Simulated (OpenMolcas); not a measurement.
# HS (SMILES [SH]), step by step

Wanted: the energy (UHF/pcseg-0), then a single-point energy (CASSCF(3,3)/pcseg-0), then a single-point energy (CASPT2(3,3)/pcseg-0), then a single-point energy (NEVPT2(3,3)/pcseg-0), then a single-point energy (MRCI(3,3)/pcseg-0) of HS. 

The calculation is run with OpenMolcas 26.06.

**What is known from experiment.**

HS is a diatomic radical with a single S–H σ bond and an unpaired electron in a π orbital that is essentially a sulfur 3p lone-pair orbital. All values here are taken from reference works.

The ground-state bond length is 1.341 Å [9], in line with the usual equilibrium distance. The harmonic frequency of the same state is 2697.0 cm⁻¹ [9]; this is an older value, and later measurements run from about the same figure to some 15 cm⁻¹ above it. The bond dissociation energy D₀ is given as 3.53 eV [8], which is low against the usual value of about 3.6 eV. As a D₀, it is smaller than the well depth of a calculated potential curve by the zero-point energy, about 0.17 eV.

The bond is only weakly polar, with a dipole moment of 0.758 D [7].

Removing an electron from the π shell takes 10.4219 ± 0.0004 eV [4]. Adding one fills that shell and gives closed-shell HS⁻; the electron affinity is listed as 2.319 ± 0.01 eV [5] and as 2.314 eV [6], a difference that lies within the uncertainty of the first.

For the gas-phase enthalpy of formation, the values are 143.0 ± 0.8 kJ/mol at 298 K [3], 138.5 ± 8 kJ/mol at 298 K [2] and 145 ± 20 kJ/mol [1]. They span 6.5 kJ/mol and agree within their uncertainties, the first being much the most tightly bounded.

Sources

[1] a printed reference work, on thermochemical and electrochemical data tables
[2] a printed reference work, on heats of formation of free radicals
[3] a printed reference work, on enthalpies of formation of free radicals
[4] a printed reference work, on ionisation energies of gas-phase atoms and small molecules
[5] a printed reference work, on electron affinities from negative-ion charge transfer reactions
[6] a printed reference work, on electron affinities and ionization of atoms and molecules
[7] a printed reference work, on electric dipole moments of small molecules
[8] a printed reference work, on spectroscopic constants of diatomic molecules
[9] a printed reference work, on ab initio calculations of small molecule properties

The runs below aren't set against these values.

## (1) The system as given

The species is HS (2 atoms), meant as a doublet with charge 0. SMILES: `[SH]`. The S1–H2 distance was set to 1.682 Å, away from the relaxed value.

Bond lengths: S1–H2 1.682 Å.

## (2) A single-point energy at UHF/pcseg-0 (run 1)

The input, step1.input:

```
&GATEWAY
  BasLib = $CurrDir
  Coord
  2
  angstrom
  S        0.861880      -0.281728       0.443211
  H       -0.574560       0.187810      -0.295460
  Basis = pcseg-0
  Group = NoSym

&SEWARD

&SCF
  UHF
  Spin = 2
  Scramble = 0.25
  PrOrbitals = 1 1
```

The basis set pcseg-0 is read from a file made from the Basis Set Exchange's data (not shown).

Started as:

```bash
$ export MOLCAS_MEM=1860
$ pymolcas step1.input > step1.log
```

The log of the run:

```text
--- Start Module: gateway ---
[...]
--- Stop Module: gateway /rc=_RC_ALL_IS_WELL_ ---
--- Start Module: seward ---
[...]
      Basis functions           15
--- Stop Module: seward /rc=_RC_ALL_IS_WELL_ ---
--- Start Module: scf ---
[...]
       Convergence after  14 Iterations
[...]
::    Total SCF energy                               -397.5472312722
[...]
      Total spin, S                                     0.5282803467
[...]
      Total electronic charge=   17.000000
      Total            charge=   -0.000000
[...]
      Dipole Moment (debye):
      Origin of the operator (angstrom)=    0.8180   -0.2674    0.4206
                   X= -9.8515E-01               Y=  3.2202E-01               Z= -5.0660E-01           Total=  1.1536E+00
      Quadrupole Moment (debye*angstrom):
[...]
--- Stop Module: scf /rc=_RC_ALL_IS_WELL_ ---
[...]
```

Run time: 1.8 s. Hardware: 1 thread of Arm Neoverse V1, shared host; peak memory 0.37 GiB.

## (3) A single-point energy at CASSCF(3,3)/pcseg-0 (run 2)

The input, step2.input:

```
&GATEWAY
BASLIB=$CurrDir
COORD
2
angstrom
S        0.861880      -0.281728       0.443211
H       -0.574560       0.187810      -0.295460
BASIS=pcseg-0
GROUP=NoSym
&SEWARD
&RASSCF
FILEORB=$CurrDir/step1.UnaOrb
SPIN=2
NACTEL=3 0 0
INACTIVE=7
RAS2=3
ORBLISTING=Nothing
```

The basis set pcseg-0 is read from a file made from the Basis Set Exchange's data (not shown).

Started as:

```bash
$ export MOLCAS_MEM=1860
$ pymolcas step2.input > step2.log
```

The log of the run:

```text
--- Start Module: gateway ---
[...]
--- Stop Module: gateway /rc=_RC_ALL_IS_WELL_ ---
--- Start Module: seward ---
[...]
      Basis functions           15
--- Stop Module: seward /rc=_RC_ALL_IS_WELL_ ---
--- Start Module: rasscf ---
[...]
      Number of active orbitals                  3
[...]
      Spin quantum number                      0.5
[...]
      Active orbitals                            3
[...]
      Number of CSFs                             8
[...]
      Number of root(s) required                 1
[...]
      Convergence after  9 iterations
[...]
      printout of CI-coefficients larger than  0.05 for root  1
      energy=    -397.576524
      conf/sym  111     Coeff  Weight
             1  2u0  -0.97810 0.95667
             4  udu  -0.06053 0.00366
             8  0u2  -0.19606 0.03844
      Natural orbitals and occupation numbers for root  1
      sym 1:   1.918232   1.000000   0.081768
      ************************************************************************************************************************
      *                                                    Final results                                                     *
[...]
::    RASSCF root number  1 Total energy:   -397.57652398
[...]
      Total electronic charge=   17.000000
      Total            charge=   -0.000000
[...]
      Dipole Moment (debye):
      Origin of the operator (angstrom)=    0.8180   -0.2674    0.4206
                   X= -8.3591E-01               Y=  2.7324E-01               Z= -4.2985E-01           Total=  9.7886E-01
      Quadrupole Moment (debye*angstrom):
[...]
--- Stop Module: rasscf /rc=_RC_ALL_IS_WELL_ ---
[...]
```

Wall time 1.7 s (1 thread of Arm Neoverse V1, shared host); peak memory 0.37 GiB.

## (4) A single-point energy at CASPT2(3,3)/pcseg-0 (run 3)

The input, step3.inp:

```
* HS CASPT2

&gateway
 baslib
 $CurrDir
 coord
 2
 angstrom
 S        0.861880      -0.281728       0.443211
 H       -0.574560       0.187810      -0.295460
 basis
 pcseg-0
 group
 NoSym

&seward

&rasscf
 fileorb
 $CurrDir/step2.RasOrb
 spin
 2
 nactel
 3 0 0
 inactive
 7
 ras2
 3
 orblisting
 Nothing

&caspt2
 imaginary
 0.1
 frozen
 5
```

The basis set pcseg-0 is read from a file made from the Basis Set Exchange's data (not shown).

Started as:

```bash
$ export MOLCAS_MEM=1860
$ pymolcas step3.inp > step3.log
```

The log of the run:

```text
--- Start Module: gateway ---
[...]
--- Stop Module: gateway /rc=_RC_ALL_IS_WELL_ ---
[...]
      Basis functions           15
[...]
--- Start Module: rasscf ---
[...]
      Number of active orbitals                  3
[...]
      Spin quantum number                      0.5
[...]
      Active orbitals                            3
[...]
      Number of CSFs                             8
[...]
      Number of root(s) required                 1
[...]
      Convergence after  4 iterations
[...]
      printout of CI-coefficients larger than  0.05 for root  1
      energy=    -397.576524
      conf/sym  111     Coeff  Weight
             1  2u0  -0.97810 0.95667
             4  udu  -0.06053 0.00366
             8  0u2  -0.19606 0.03844
      Natural orbitals and occupation numbers for root  1
      sym 1:   1.918234   1.000000   0.081766
      ************************************************************************************************************************
      *                                                    Final results                                                     *
[...]
::    RASSCF root number  1 Total energy:   -397.57652398
[...]
      Total electronic charge=   17.000000
      Total            charge=   -0.000000
[...]
      Dipole Moment (debye):
      Origin of the operator (angstrom)=    0.8180   -0.2674    0.4206
                   X= -8.3599E-01               Y=  2.7327E-01               Z= -4.2990E-01           Total=  9.7896E-01
      Quadrupole Moment (debye*angstrom):
[...]
--- Stop Module: rasscf /rc=_RC_ALL_IS_WELL_ ---
--- Start Module: caspt2 ---
[...]
      E2 (Variational):          -0.0259416941
      Total energy:            -397.6024656768
[...]
      Reference weight:           0.99029
[...]
::    CASPT2 Root  1     Total energy:   -397.60246568
[...]
--- Stop Module: caspt2 /rc=_RC_ALL_IS_WELL_ ---
[...]
```

Wall time 1.7 s (1 thread of Arm Neoverse V1, shared host); peak memory 0.37 GiB.

## (5) The energy at NEVPT2(3,3)/pcseg-0 (run 4)

The input, step4.input:

```
>>> EXPORT MOLCAS_PRINT=2
&GATEWAY
BasLib=$CurrDir
Coord
2
angstrom
S        0.861880      -0.281728       0.443211
H       -0.574560       0.187810      -0.295460
Basis=pcseg-0
Group=NoSym
&SEWARD
&RASSCF
FileOrb=$CurrDir/step2.RasOrb
Spin=2
Nactel=3 0 0
Inactive=7
Ras2=3
OrbListing=Nothing
&CASPT2
SC-NEVPT2
Frozen=5
```

The basis set pcseg-0 is read from a file made from the Basis Set Exchange's data (not shown).

Started as:

```bash
$ export MOLCAS_MEM=1860
$ pymolcas step4.input > step4.log
```

The log of the run:

```text
--- Start Module: gateway ---
[...]
--- Stop Module: gateway /rc=_RC_ALL_IS_WELL_ ---
[...]
      Basis functions           15
[...]
--- Start Module: rasscf ---
[...]
      Number of active orbitals                  3
[...]
      Spin quantum number                      0.5
[...]
      Active orbitals                            3
[...]
      Number of CSFs                             8
[...]
      Number of root(s) required                 1
[...]
      Convergence after  4 iterations
[...]
      printout of CI-coefficients larger than  0.05 for root  1
      energy=    -397.576524
      conf/sym  111     Coeff  Weight
             1  2u0  -0.97810 0.95667
             4  udu  -0.06053 0.00366
             8  0u2  -0.19606 0.03844
      Natural orbitals and occupation numbers for root  1
      sym 1:   1.918234   1.000000   0.081766
      ************************************************************************************************************************
      *                                                    Final results                                                     *
[...]
::    RASSCF root number  1 Total energy:   -397.57652398
[...]
      Total electronic charge=   17.000000
      Total            charge=   -0.000000
[...]
      Dipole Moment (debye):
      Origin of the operator (angstrom)=    0.8180   -0.2674    0.4206
                   X= -8.3599E-01               Y=  2.7327E-01               Z= -4.2990E-01           Total=  9.7896E-01
      Quadrupole Moment (debye*angstrom):
[...]
--- Stop Module: rasscf /rc=_RC_ALL_IS_WELL_ ---
--- Start Module: caspt2 ---
[...]
      E2 (Variational):          -0.0255532460
[...]
      E2 (Variational):          -0.0255256073
      Total energy:            -397.6020495900
[...]
      Reference weight:           0.99058
[...]
::    SC-NEVPT2 Root  1     Total energy:   -397.60204959
[...]
```

It took 1.7 s on 1 thread of Arm Neoverse V1, shared host; peak memory 0.37 GiB.

## (6) The energy at MRCI(3,3)/pcseg-0 (run 5)

The input, step5.input:

```
* HS MRCI
>>> EXPORT MOLCAS_PRINT=2

&GATEWAY
  BASLIB=$CurrDir
  COORD
  2
  angstrom
  S        0.861880      -0.281728       0.443211
  H       -0.574560       0.187810      -0.295460
  BASIS=pcseg-0
  GROUP=NoSym

&SEWARD

&RASSCF
  FILEORB=$CurrDir/step2.RasOrb
  SPIN=2
  NACTEL=3 0 0
  INACTIVE=7
  RAS2=3
  ORBLISTING=Nothing

&MOTRA
  LUMORB
  FROZEN=5

&GUGA
  ELECTRONS=7
  SPIN=2
  INACTIVE=2
  ACTIVE=3
  CIALL=1

&MRCI
  SDCI
```

The basis set pcseg-0 is read from a file made from the Basis Set Exchange's data (not shown).

Started as:

```bash
$ export MOLCAS_MEM=1860
$ pymolcas step5.input > step5.log
```

The log of the run:

```text
--- Start Module: gateway ---
[...]
--- Stop Module: gateway /rc=_RC_ALL_IS_WELL_ ---
[...]
      Basis functions           15
[...]
      Number of active orbitals                  3
[...]
      Spin quantum number                      0.5
[...]
      Active orbitals                            3
[...]
      Number of CSFs                             8
[...]
      Number of root(s) required                 1
[...]
      Convergence after  4 iterations
[...]
      printout of CI-coefficients larger than  0.05 for root  1
      energy=    -397.576524
      conf/sym  111     Coeff  Weight
             1  2u0  -0.97810 0.95667
             4  udu  -0.06053 0.00366
             8  0u2  -0.19606 0.03844
      Natural orbitals and occupation numbers for root  1
      sym 1:   1.918234   1.000000   0.081766
      ************************************************************************************************************************
      *                                                    Final results                                                     *
[...]
::    RASSCF root number  1 Total energy:   -397.57652398
[...]
      Dipole Moment (debye):
      Origin of the operator (angstrom)=    0.8180   -0.2674    0.4206
                   X= -8.3599E-01               Y=  2.7327E-01               Z= -4.2990E-01           Total=  9.7896E-01
      Quadrupole Moment (debye*angstrom):
[...]
--- Start Module: guga ---
[...]
       (But an ACPF correction will be computed)
       USE THE DEFAULT ACPF G-VALUE GFAC=  0.28571428571428570
[...]
                      CI ENERGY:  -397.60768118
[...]
                ACPF CORRECTION:    -0.00032387
[...]
      Total electronic charge=   17.000000
      Total            charge=   -0.000000
[...]
     ACPF CORRECTION:     -0.00032387
[...]
  CI State   1     Total energy:   -397.60768118     QDav:     -0.00045532     QACPF:     -0.00032387
[...]
```

Wall time 1.8 s (1 thread of Arm Neoverse V1, shared host); peak memory 0.37 GiB.

## (7) What came out

```
                                                  quantity          value
                          run 1, UHF/pcseg-0: total energy  -397.54723 Eh
                         run 1, UHF/pcseg-0: dipole moment         1.15 D
    run 1, UHF/pcseg-0: HOMO energy (highest over α and β)      -10.26 eV
     run 1, UHF/pcseg-0: LUMO energy (lowest over α and β)        0.35 eV
                                  run 1, UHF/pcseg-0: ⟨S²⟩          0.807
                  run 2, CASSCF(3,3)/pcseg-0: total energy  -397.57652 Eh
run 2, CASSCF(3,3)/pcseg-0: dipole moment (CASSCF density)         0.98 D
                  run 3, CASPT2(3,3)/pcseg-0: total energy  -397.60247 Eh
run 3, CASPT2(3,3)/pcseg-0: dipole moment (CASSCF density)         0.98 D
                  run 4, NEVPT2(3,3)/pcseg-0: total energy  -397.60205 Eh
run 4, NEVPT2(3,3)/pcseg-0: dipole moment (CASSCF density)         0.98 D
                    run 5, MRCI(3,3)/pcseg-0: total energy  -397.60768 Eh
  run 5, MRCI(3,3)/pcseg-0: dipole moment (CASSCF density)         0.98 D
```
